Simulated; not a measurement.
**PbS (110): surface energy and levels**

This session takes PbS and sets out to find the bulk's equilibrium cell, then compute energy, relaxation and work function or band edges of the (110) face.

Computed with an electronic-structure code (DFT PBEsol, scalar-relativistic, plane waves, PAW, unless a step's input says otherwise).

1 further run of the same task is left out (it didn't finish).

**The experiment to reproduce.**

A printed reference work, textbook reports, for a bulk crystal of PbS at 300 K: lattice constant a 5.9362 Å.

The runs below are set against these values where they give the same quantity.

**1. The system as given**

Symmetry: Fm-3m, No. 225, cubic system. The conventional cell has a = 5.930 Å, b = 5.930 Å, c = 5.930 Å, α = 90.00°, β = 90.00°, γ = 90.00°. Around Pb (site symmetry m-3m) lie 6 S at 2.97 Å. S (site symmetry m-3m) has 6 Pb at 2.97 Å as nearest neighbours.

Coordinates:

```xyz
2
Lattice="0.0000 2.9650 2.9650 2.9650 0.0000 2.9650 2.9650 2.9650 0.0000" Properties=species:S:1:pos:R:3 pbc="T T T"
Pb    2.9650    2.9650    2.9650
S     0.0000    0.0000    0.0000
```

**2. Quick check of gap, pressure and forces**

input.yaml

```yaml
crystal:
  lattice:
    - [0.0, 2.9650006778, 2.9650006778]
    - [2.9650006778, 0.0, 2.9650006778]
    - [2.9650006778, 2.9650006778, 0.0]
  atoms:
    - { symbol: Pb, position: [0.5, 0.5, 0.5] }
    - { symbol: S, position: [0.0, 0.0, 0.0] }
basis:
  ecutwfc: 420
kpoints:
  mp_grid: { grid: [6, 6, 6] }
hamiltonian:
  xc: pbesol
scf:
  occupations: { method: gaussian, width: 0.1 }
output:
  forces: true
  stress: true
  eigenvalues: true
```

The run is started by

```sh
dft run input.yaml --threads 2 --pin off --max-ram 5632MiB --backend cpu --events-out ev --progress --plain --runs-dir out
```

The program printed, cut to the lines that bear on the results:

```text
Warning: RAYON_NUM_THREADS=2 ignored (pool sized by the plan → 2); use --threads N
[...]
Pseudopotentials: kind: paw
Pseudopotential: Pb, paw, valence charge 14, recommended cutoff 420 eV (normal), Pb.paw
Pseudopotential: S, paw, valence charge 6, recommended cutoff 420 eV (normal), S.paw
Functional definition: PBEsol
[...]
Crystal: 2 atoms, lattice volume = 52.132 Å³
Basis set: ecut = 420 eV, 965 PW (Γ), exchange–correlation on 60×60×60 points (8 copies of the dense FFT grid, shifted against one another)
Bands: 14, of which v1, the nominal top of the filled ones, is band 10 counted from 1 (9 counted from 0)
Symmetry: 48 space group operations
Space group: Fm-3m (ITA 225), of the structure as read, at distance tolerance 3.7e-5 Å
[...]
SCF converged after 6 iterations
Free energy (F): -12640.925956 eV
[...]
E sigma→0 (E₀):  -12640.925730 eV
Entropy (-TS):   -0.000451 eV (-0.226 meV/atom)
Fermi energy:    8.450468 eV
[...]
--- Forces (eV/Å), atoms counted from 1 ---
  atom   1  Pb     0.00000000    -0.00000000    -0.00000000
  atom   2  S     -0.00000000     0.00000000     0.00000000
[...]
--- Stress (GPa, compression-positive) ---
       -0.850451      -0.000000       0.000000
       -0.000000      -0.850451       0.000000
        0.000000      -0.000000      -0.850451
  P = ⅓ Tr σ = -0.8505 GPa (-8.505 kbar)
--- Band table (eV; the first three rows and the last of 16) ---
  k-point 0: bands = ["-8.4321", "-8.4321", "-8.4321", "-8.4201", "-8.4201", "-5.2880", "2.2752", "6.1455", "6.1455", "6.1455", "13.4912", "13.4912", "13.4912", "14.9262"]
[...]
```

Wall time 0.63 s (2 threads of Arm Neoverse V1, shared host); peak memory 0.29 GiB.

From the probe: pressure -0.9 GPa, largest force 0.00 eV/Å, gap on this mesh 0.25 eV. The gap decides the next run's mesh: 10×10×10 points and a smearing of 0.01 eV.

**3. The relaxation**

input.yaml: that of step 2 with these lines changed.

```diff
@@ -11,3 +11,3 @@
 kpoints:
-  mp_grid: { grid: [6, 6, 6] }
+  mp_grid: { grid: [10, 10, 10] }
 hamiltonian:
@@ -15,3 +15,3 @@
 scf:
-  occupations: { method: gaussian, width: 0.1 }
+  occupations: { method: gaussian, width: 0.01 }
 output:
@@ -20 +20,10 @@
   eigenvalues: true
+  write_density: true
+  write_potential: true
+  elf: true
+  volumetric_format: npy
+relax:
+  adjacent_minimum: "off"
+  f_tol: 0.005
+  max_steps: 80
+  cell: { stress_tol: 0.05 }
```

The run is started by

```sh
dft run input.yaml --threads 2 --pin off --max-ram 5632MiB --backend cpu --events-out ev --progress --plain --runs-dir out
```

The program printed:

```text
Warning: RAYON_NUM_THREADS=2 ignored (pool sized by the plan → 2); use --threads N
Engine: dft, aarch64-unknown-linux-gnu
Pseudopotentials: kind: paw
Pseudopotential: Pb, paw, valence charge 14, recommended cutoff 420 eV (normal), Pb.paw
Pseudopotential: S, paw, valence charge 6, recommended cutoff 420 eV (normal), S.paw
Functional definition: PBEsol
  exchange = pbesol_x
  correlation = pbesol_c
Crystal: 2 atoms, lattice volume = 52.132 Å³
Basis set: ecut = 420 eV, 965 PW (Γ), exchange–correlation on 60×60×60 points (8 copies of the dense FFT grid, shifted against one another)
Bands: 14, of which v1, the nominal top of the filled ones, is band 10 counted from 1 (9 counted from 0)
Symmetry: 48 space group operations
Space group: Fm-3m (ITA 225), of the structure as read, at distance tolerance 3.7e-5 Å
k-points: 47 of 1000
Non-local potential: Pb, projectors of the file, l = 0: 2, l = 1: 2, l = 2: 2, l = 3: 2
Non-local potential: S, projectors of the file, l = 0: 2, l = 1: 2, l = 2: 2
PAW form: soft (Blöchl's): semilocal exchange-correlation on the pseudo side does not see the compensation charge
PAW frozen core: Pb, regenerated for the run's functional, and the local potential with it (the file was generated under x = pbe(κ = 0.804, μ = 0.2195149727645171), c = pbe(β = 0.06672455060314922))
PAW frozen core: S, regenerated for the run's functional, and the local potential with it (the file was generated under x = pbe(κ = 0.804, μ = 0.2195149727645171), c = pbe(β = 0.06672455060314922))
PAW one-centre angular grid: Pb, 590 points (default); XC on 64 Gauss nodes
PAW one-centre angular grid: S, 110 points (default); XC on 64 Gauss nodes
Initial density: superposition of atomic densities (neutral atoms: chi_scale 0, normalization atom), corrected by the library's trained network
Initial wavefunctions: pseudopotential atomic-orbital guess
Functional: x = pbesol(κ = 0.804, μ = 0.12345679012345678), c = pbesol(β = 0.046)
SCF iter   1: F=—  HF=-12640.929626 eV  |F-HF|=—  |Δ(HF+E_count)|=         —  Δρ=4.08e-3  dr2=1.65e-2  ethr=1.77e-3  ⟨swp⟩=6.5  Hψ=4023  notcnv=0
preconditioner: auto → none  [insulator: Δε(μ)=0.189 eV  Ē_g=15.345 eV  σ=0.010 eV  W_gap=1.00  n_scr=14 (ndim 8)  ℏωp=23.0 eV  f_vac=0.000  D(μ)=0.00/eV (n_scr^D=0)  ε∞_Penn≈3.2]
SCF iter   2: F=—  HF=-12640.924163 eV  |F-HF|=—  |Δ(HF+E_count)|=   5.46e-3  Δρ=1.74e-3  dr2=3.07e-3  ethr=8.25e-5  ⟨swp⟩=2.1  Hψ=1263  notcnv=0
SCF iter   3: F=—  HF=-12640.923371 eV  |F-HF|=—  |Δ(HF+E_count)|=   7.92e-4  Δρ=2.51e-4  dr2=3.74e-5  ethr=1.54e-5  ⟨swp⟩=2.0  Hψ=1012  notcnv=0
SCF iter   4: F=—  HF=-12640.923377 eV  |F-HF|=—  |Δ(HF+E_count)|=   5.42e-6  Δρ=2.15e-4  dr2=2.54e-5  ethr=1.87e-7  ⟨swp⟩=2.0  Hψ=1250  notcnv=0
SCF iter   5: F=—  HF=-12640.923364 eV  |F-HF|=—  |Δ(HF+E_count)|=   1.25e-5  Δρ=5.69e-5  dr2=1.77e-6  ethr=1.27e-7  ⟨swp⟩=2.0  Hψ=985  notcnv=0
SCF iter   6: F=-12640.923363 eV  HF=-12640.923363 eV  |F-HF|=7.54e-9  |Δ(HF+E_count)|=   9.16e-7  Δρ=4.88e-6  dr2=1.09e-8  ethr=5.00e-10  ⟨swp⟩=7.8  Hψ=4512  notcnv=0
SCF 1 converged in 6 iterations: F = -12640.923363 eV  dr2 = 1.09e-8
relax step   1: F+E_penalty+E_count = -12640.92336335 eV  Δ(F+E_penalty+E_count) = +0.000e0 eV  max|allowed force component| = 4.260e-28 eV/Å  Δτ_max = 0.0000 Å  P = -0.797 GPa  Ω = 52.132 Å³  (6 SCF iters, dr2 threshold 1.00e-7 eV, accepted)
Crystal: 2 atoms, lattice volume = 51.001 Å³
Initial density: handed on by an earlier stage of this run
Initial wavefunctions: those handed on with the density
iter 1 solved again at ethr=1.18e-6 eV; its pass at ethr=3.10e-3 eV (dr2=2.36e-4 eV) is discarded
SCF iter   1: F=—  HF=-12640.924578 eV  |F-HF|=—  |Δ(HF+E_count)|=         —  Δρ=4.51e-4  dr2=1.41e-4  ethr=1.18e-6  ⟨swp⟩=3.1  Hψ=4956  notcnv=0
preconditioner: auto → none  [insulator: Δε(μ)=0.162 eV  Ē_g=15.430 eV  σ=0.010 eV  W_gap=1.00  n_scr=14 (ndim 8)  ℏωp=23.3 eV  f_vac=0.000  D(μ)=0.00/eV (n_scr^D=0)  ε∞_Penn≈3.3]
SCF iter   2: F=—  HF=-12640.924567 eV  |F-HF|=—  |Δ(HF+E_count)|=   1.13e-5  Δρ=2.26e-4  dr2=3.01e-5  ethr=7.04e-7  ⟨swp⟩=1.0  Hψ=658  notcnv=0
SCF iter   3: F=—  HF=-12640.924571 eV  |F-HF|=—  |Δ(HF+E_count)|=   4.36e-6  Δρ=3.36e-5  dr2=3.64e-7  ethr=1.50e-7  ⟨swp⟩=2.4  Hψ=903  notcnv=0
iter 4 did not close the SCF: its close was put off for the readings that it lacked (scf_convergence_deferred on its scf_iter line)
SCF iter   4: F=-12640.924572 eV  HF=-12640.924572 eV  |F-HF|=7.87e-9  |Δ(HF+E_count)|=   4.86e-8  Δρ=8.94e-6  dr2=2.05e-8  ethr=1.82e-9  ⟨swp⟩=2.0  Hψ=1039  notcnv=0
iter 5 did not close the SCF: its close was put off for the readings that it lacked (scf_convergence_deferred on its scf_iter line)
SCF iter   5: F=-12640.924572 eV  HF=-12640.924572 eV  |F-HF|=3.69e-10  |Δ(HF+E_count)|=   1.18e-8  Δρ=1.22e-6  dr2=5.43e-10  ethr=1.03e-10  ⟨swp⟩=3.0  Hψ=1130  notcnv=0
SCF iter   6: F=-12640.924572 eV  HF=-12640.924572 eV  |F-HF|=3.64e-12  |Δ(HF+E_count)|=  1.38e-10  Δρ=1.23e-7  dr2=5.57e-12  ethr=2.71e-12  ⟨swp⟩=4.9  Hψ=3147  notcnv=0
SCF 2 converged in 6 iterations: F = -12640.924572 eV  dr2 = 5.57e-12
relax step   2: F+E_penalty+E_count = -12640.92457153 eV  Δ(F+E_penalty+E_count) = -1.208e-3 eV  max|allowed force component| = 4.681e-29 eV/Å  Δτ_max = 0.0000 Å  P = +0.507 GPa  Ω = 51.001 Å³  energy of the carried Pulay correction = +9.774e-5 eV  (6 SCF iters, dr2 threshold 2.00e-7 eV, accepted)
Crystal: 2 atoms, lattice volume = 51.435 Å³
iter 1 solved again at ethr=4.64e-7 eV; its pass at ethr=3.10e-3 eV (dr2=9.28e-5 eV) is discarded
SCF iter   1: F=—  HF=-12640.925203 eV  |F-HF|=—  |Δ(HF+E_count)|=         —  Δρ=1.75e-4  dr2=2.12e-5  ethr=4.64e-7  ⟨swp⟩=2.7  Hψ=4737  notcnv=0
preconditioner: auto → none  [insulator: Δε(μ)=0.194 eV  Ē_g=15.398 eV  σ=0.010 eV  W_gap=1.00  n_scr=14 (ndim 8)  ℏωp=23.2 eV  f_vac=0.000  D(μ)=0.00/eV (n_scr^D=0)  ε∞_Penn≈3.3]
SCF iter   2: F=—  HF=-12640.925200 eV  |F-HF|=—  |Δ(HF+E_count)|=   3.47e-6  Δρ=8.72e-5  dr2=4.63e-6  ethr=1.06e-7  ⟨swp⟩=1.0  Hψ=658  notcnv=0
iter 3 did not close the SCF: its close was put off for the readings that it lacked (scf_convergence_deferred on its scf_iter line)
SCF iter   3: F=-12640.925201 eV  HF=-12640.925201 eV  |F-HF|=1.69e-8  |Δ(HF+E_count)|=   6.74e-7  Δρ=1.20e-5  dr2=4.94e-8  ethr=2.32e-8  ⟨swp⟩=2.2  Hψ=868  notcnv=0
iter 4 did not close the SCF: its close was put off for the readings that it lacked (scf_convergence_deferred on its scf_iter line)
SCF iter   4: F=-12640.925201 eV  HF=-12640.925201 eV  |F-HF|=3.97e-10  |Δ(HF+E_count)|=   6.04e-9  Δρ=2.47e-6  dr2=1.87e-9  ethr=2.47e-10  ⟨swp⟩=2.0  Hψ=1060  notcnv=0
iter 5 did not close the SCF: its close was put off for the readings that it lacked (scf_convergence_deferred on its scf_iter line)
SCF iter   5: F=-12640.925201 eV  HF=-12640.925201 eV  |F-HF|=2.18e-11  |Δ(HF+E_count)|=  8.33e-10  Δρ=4.08e-7  dr2=3.97e-11  ethr=9.34e-12  ⟨swp⟩=2.0  Hψ=1120  notcnv=0
SCF iter   6: F=-12640.925201 eV  HF=-12640.925201 eV  |F-HF|=7.28e-12  |Δ(HF+E_count)|=  3.46e-11  Δρ=2.38e-8  dr2=1.55e-13  ethr=1.00e-12  ⟨swp⟩=5.1  Hψ=2885  notcnv=0
SCF 3 converged in 6 iterations: F = -12640.925201 eV  dr2 = 1.55e-13
relax step   3: F+E_penalty+E_count = -12640.92520057 eV  Δ(F+E_penalty+E_count) = -6.290e-4 eV  max|allowed force component| = 2.389e-28 eV/Å  Δτ_max = 0.0000 Å  P = -0.011 GPa  Ω = 51.435 Å³  energy of the carried Pulay correction = +5.996e-5 eV  (6 SCF iters, dr2 threshold 2.00e-7 eV, accepted)
Initial wavefunctions: pseudopotential atomic-orbital guess (no wavefunctions were taken with the density)
iter 1 solved again at ethr=2.24e-7 eV; its pass at ethr=3.10e-3 eV (dr2=4.47e-5 eV) is discarded
SCF iter   1: F=—  HF=-12640.925142 eV  |F-HF|=—  |Δ(HF+E_count)|=         —  Δρ=1.55e-5  dr2=2.36e-8  ethr=2.24e-7  ⟨swp⟩=3.4  Hψ=5959  notcnv=0
eigensolver tolerance schedule: the retry pair's looser diagonalisation over-reported the residual by 1895.56 of it (diagonalisation noise at 0.16 of the residual, at the tolerance the schedule requests for it); recorded, not acted on — ethr = c·dr2/N_el stays at c = 1.0e-1
preconditioner: auto → none  [insulator: Δε(μ)=0.194 eV  Ē_g=15.399 eV  σ=0.010 eV  W_gap=1.00  n_scr=14 (ndim 8)  ℏωp=23.2 eV  f_vac=0.000  D(μ)=0.00/eV (n_scr^D=0)  ε∞_Penn≈3.3]
SCF iter   2: F=—  HF=-12640.925139 eV  |F-HF|=—  |Δ(HF+E_count)|=   2.57e-6  Δρ=7.21e-6  dr2=4.37e-9  ethr=1.18e-10  ⟨swp⟩=2.1  Hψ=1130  notcnv=0
SCF iter   3: F=—  HF=-12640.925139 eV  |F-HF|=—  |Δ(HF+E_count)|=   3.20e-9  Δρ=9.90e-7  dr2=8.10e-11  ethr=2.19e-11  ⟨swp⟩=3.0  Hψ=1167  notcnv=0
iter 4 did not close the SCF: its close was put off for the readings that it lacked (scf_convergence_deferred on its scf_iter line)
SCF iter   4: F=-12640.925139 eV  HF=-12640.925139 eV  |F-HF|=9.09e-12  |Δ(HF+E_count)|=  1.04e-10  Δρ=1.35e-7  dr2=2.49e-12  ethr=1.00e-12  ⟨swp⟩=2.0  Hψ=1053  notcnv=0
iter 5 did not close the SCF: its close was put off for the readings that it lacked (scf_convergence_deferred on its scf_iter line)
SCF iter   5: F=-12640.925139 eV  HF=-12640.925139 eV  |F-HF|=0.00e0  |Δ(HF+E_count)|=  9.09e-12  Δρ=9.19e-9  dr2=3.12e-14  ethr=1.00e-12  ⟨swp⟩=1.0  Hψ=658  notcnv=0
iter 6 did not close the SCF: its close was put off for the readings that it lacked (scf_convergence_deferred on its scf_iter line)
SCF iter   6: F=-12640.925139 eV  HF=-12640.925139 eV  |F-HF|=5.46e-12  |Δ(HF+E_count)|=    0.00e0  Δρ=2.41e-9  dr2=1.48e-15  ethr=1.00e-12  ⟨swp⟩=1.0  Hψ=658  notcnv=0
iter 7 did not close the SCF: its close was put off for the readings that it lacked (scf_convergence_deferred on its scf_iter line)
SCF iter   7: F=-12640.925139 eV  HF=-12640.925139 eV  |F-HF|=5.46e-12  |Δ(HF+E_count)|=  1.09e-11  Δρ=3.33e-10  dr2=2.59e-17  ethr=1.00e-12  ⟨swp⟩=1.0  Hψ=658  notcnv=0
SCF iter   8: F=-12640.925139 eV  HF=-12640.925139 eV  |F-HF|=1.82e-12  |Δ(HF+E_count)|=  9.09e-12  Δρ=5.82e-11  dr2=7.71e-19  ethr=1.00e-12  ⟨swp⟩=2.0  Hψ=1626  notcnv=0
SCF 4 converged in 8 iterations: F = -12640.925139 eV  dr2 = 7.71e-19
relax step   4: F+E_penalty+E_count = -12640.92513902 eV  Δ(F+E_penalty+E_count) = +6.155e-5 eV  max|allowed force component| = 3.719e-28 eV/Å  Δτ_max = 0.0000 Å  P = -0.012 GPa  Ω = 51.435 Å³  stress off target by 1.17e-2 GPa  SCF on the basis re-selected at this cell (its energy is not comparable with the rows above)  (8 SCF iters)
basis re-selected at this cell: Δ(F+E_penalty+E_count) = +6.155e-5 eV, ΔP = -0.000 GPa vs the last step (what re-selecting the basis moved, of the pressure what is left beyond the Pulay correction that the steps carried, after the strain that the cell walked since its last selection, with what the two solves' SCF thresholds leave and, on support functions, any second-order correction that the steps lacked; it is no measure of the basis error at this ecutwfc). This SCF's stress stands 1.17e-2 GPa from its target on what of the cell is left free (relax.cell.stress_tol is 5.00e-2 GPa) and its largest allowed force component is 3.72e-28 eV/Å (relax.f_tol is 5.00e-3 eV/Å): within both
SCF converged after 8 iterations
Free energy (F): -12640.925139 eV
Harris-Foulkes:  -12640.925139 eV  (|F-HF|=1.82e-12)
Internal energy: -12640.925139 eV  (E = F + TS)
E sigma→0 (E₀):  -12640.925139 eV
Fermi energy:    8.657159 eV
--- Per-component energies (eV) ---
  E_band       = -53.811452
  E_kinetic    = 393.573616
  E_local      = -1212.196084  (includes V_loc(G=0)·N_el)
  E_nonlocal   = 380.820122
  E_hartree    = 470.403345
  E_xc         = -315.667477
  E_vxc        = -220.595051  (∫ρ·V_xc dr)
  E_paw        = -10837.439916  (= ΣΔE_a)
  E_vpaw       = -336.220794  (= ΣTr[D̂ρ^β])
  E_aug_tail   = 0.000049  (compensation charges beyond the density's cutoff)
  E_ewald      = -1520.542860
  E_core_change = 0.124066  (= ΣΔE_core)
  E_smearing   = -0.000000  (= −TS)
  E_closure    = 0.000000  (closes the sum)
  Σ components = -12640.925139   (vs F -12640.925139, Δ=0.00e0)
--- Forces (eV/Å), atoms counted from 1 ---
  atom   1  Pb     0.00000000    -0.00000000     0.00000000
  atom   2  S     -0.00000000     0.00000000     0.00000000
  max |Σ_I F_I| component: 7.37e-28 eV/Å
--- Stress (GPa, compression-positive) ---
       -0.011707      -0.000000      -0.000000
       -0.000000      -0.011707      -0.000000
       -0.000000      -0.000000      -0.011707
  P = ⅓ Tr σ = -0.0117 GPa (-0.117 kbar)
--- Band table (eV; the first three rows and the last of 47) ---
  k-point 0: bands = ["-8.2429", "-8.2429", "-8.2429", "-8.2311", "-8.2311", "-5.1936", "2.5156", "6.2963", "6.2963", "6.2963", "13.7448", "13.7448", "13.7448", "15.1063"]
  k-point 1: bands = ["-8.2424", "-8.2408", "-8.2408", "-8.2317", "-8.2317", "-5.1048", "2.1964", "6.3240", "6.3240", "6.5378", "12.8119", "13.1681", "13.1681", "15.0805"]
  k-point 2: bands = ["-8.2457", "-8.2457", "-8.2415", "-8.2228", "-8.2228", "-4.8496", "1.4508", "6.4050", "6.4050", "7.0585", "11.4288", "12.1627", "12.1627", "15.0802"]
  k-point 46: bands = ["-8.3589", "-8.2398", "-8.2264", "-8.2107", "-8.1768", "-3.3886", "0.5655", "3.6921", "4.2398", "7.1429", "11.0667", "12.8415", "13.4164", "15.8337"]
--- Relaxed structure (3 steps of the walk, 3 accepted, 1 SCFs on fresh bases) ---
  F+E_penalty+E_count = -12640.92513902 eV   max|allowed force component| = 3.719e-28 eV/Å   (the final SCF, on the basis selected at the relaxed cell)
  cell:  # Å, volume = 51.4353 Å³
    - [7.006136545231436e-34, 2.951733141252985, 2.951733141252985]
    - [2.951733141252985, 7.069828695642632e-34, 2.951733141252985]
    - [2.951733141252985, 2.951733141252985, 1.2101508578127024e-34]
  atoms:
    - { symbol: Pb, position: [0.49999999999999994, 0.49999999999999994, 0.49999999999999994] }
    - { symbol: S, position: [4.113846045902148e-34, -4.438623365315518e-34, -1.190850171185573e-34] }
```

Run time: 5 s. Hardware: 2 threads of Arm Neoverse V1, shared host; peak memory 0.35 GiB.

Relaxation path:

| step | E - E(step 1) (eV/cell) | largest force component (eV/Å) | pressure (GPa) | volume (Å³) |
| --- | --- | --- | --- | --- |
| 1 | 0.0000 | 0.0000 | -0.80 | 52.13 |
| 2 | -0.0012 | 0.0000 | 0.51 | 51.00 |
| 3 | -0.0018 | 0.0000 | -0.01 | 51.44 |
| 4 | -0.0018 | 0.0000 | -0.01 | 51.44 |

Step 1 is the start. Step 4 repeats the geometry before it on a plane-wave basis chosen anew for that cell, so its energy need not be comparable with the rows above.

Lengths and angles in the start's conventional setting:

|  | before | after | change |
| --- | --- | --- | --- |
| a (Å) | 5.930 | 5.903 | -0.4 % |
| b (Å) | 5.930 | 5.903 | -0.4 % |
| c (Å) | 5.930 | 5.903 | -0.4 % |
| volume (Å³/atom) | 26.07 | 25.72 | -1.3 % |
| shortest distance (Å) | 2.965 | 2.952 | -0.4 % |
| space group (0.01 Å) | Fm-3m | Fm-3m | same |

The run keeps the 48 symmetry operations of the start, so it could not have lowered the symmetry.

Axes a, b and c in the maps are those of this run's conventional cell (a, b, c = 5.903, 5.903, 5.903 Å).

Density in a lattice plane of the grid's cell (edges 5.90 and 5.90 Å, at 0.000 of the third edge), which holds Pb and S.

Ten even steps from ' ' (-0.03 e/Å³) to '@' (9.52 e/Å³):
```
    ..            ..--**##**--..            ..  
....                ..------..                ..
                      ......                    
                                                
                                                
                                                
....                                          ..
----..                ......                ..--
##**--..            ..      ..            ..--**
@@%%==::          ....      ....          ::==%%
##**--..            ..      ..            ..--**
----..                ......                ..--
....                                          ..
                                                
                                                
                                                
                      ......                    
....                ..------..                ..
    ..            ..--**##**--..            ..  
    ....          ::==%%@@%%==::          ....  
```
Columns run along the first of these edges and rows up along the second, over one cell in 24 and 20 even steps from the bottom left corner. Atoms in the plane (fractional): Pb at (0.00, 0.50), Pb at (0.50, 1.00), S at (0.00, 0.00), S at (0.50, 0.50).

ELF in the same plane.

Ten even steps from ' ' (0.01) to '@' (0.85):
```
::==%%@@@@**--::====::      ::====::--**@@@@%%==
@@@@@@@@%%++::::--====--::--====--::::++%%@@@@@@
@@@@@@%%**--....::--==========--::....--**%%@@@@
####**++--..    ..::::------::::..    ..--++**##
----::::..      ..::::------::::..      ..::::--
----::::..    ..--++**######**++--..    ..::::--
======--::....--**%%@@@@@@@@@@%%**--....::--====
::--====--::::++%%@@@@@@@@@@@@@@%%++::::--====--
    ::====::--**@@@@%%==::==%%@@@@**--::====::  
    ..====----**@@@@**..  ..**@@@@**----====..  
    ::====::--**@@@@%%==::==%%@@@@**--::====::  
::--====--::::++%%@@@@@@@@@@@@@@%%++::::--====--
======--::....--**%%@@@@@@@@@@%%**--....::--====
----::::..    ..--++**######**++--..    ..::::--
----::::..      ..::::------::::..      ..::::--
####**++--..    ..::::------::::..    ..--++**##
@@@@@@%%**--....::--==========--::....--**%%@@@@
@@@@@@@@%%++::::--====--::--====--::::++%%@@@@@@
::==%%@@@@**--::====::      ::====::--**@@@@%%==
  ..**@@@@**----====..      ..====----**@@@@**..
```
Columns run along the first of these edges and rows up along the second, over one cell in 24 and 20 even steps from the bottom left corner. Atoms in the plane (fractional): Pb at (0.00, 0.50), Pb at (0.50, 1.00), S at (0.00, 0.00), S at (0.50, 0.50).

Both are smooth fields of the valence electrons: close to the nuclei they are not physical.

Maxima of ELF outside the ion cores: 0.86 in the shell around S, 0.8 Å from S.

(Continued in part 2 of 4.)
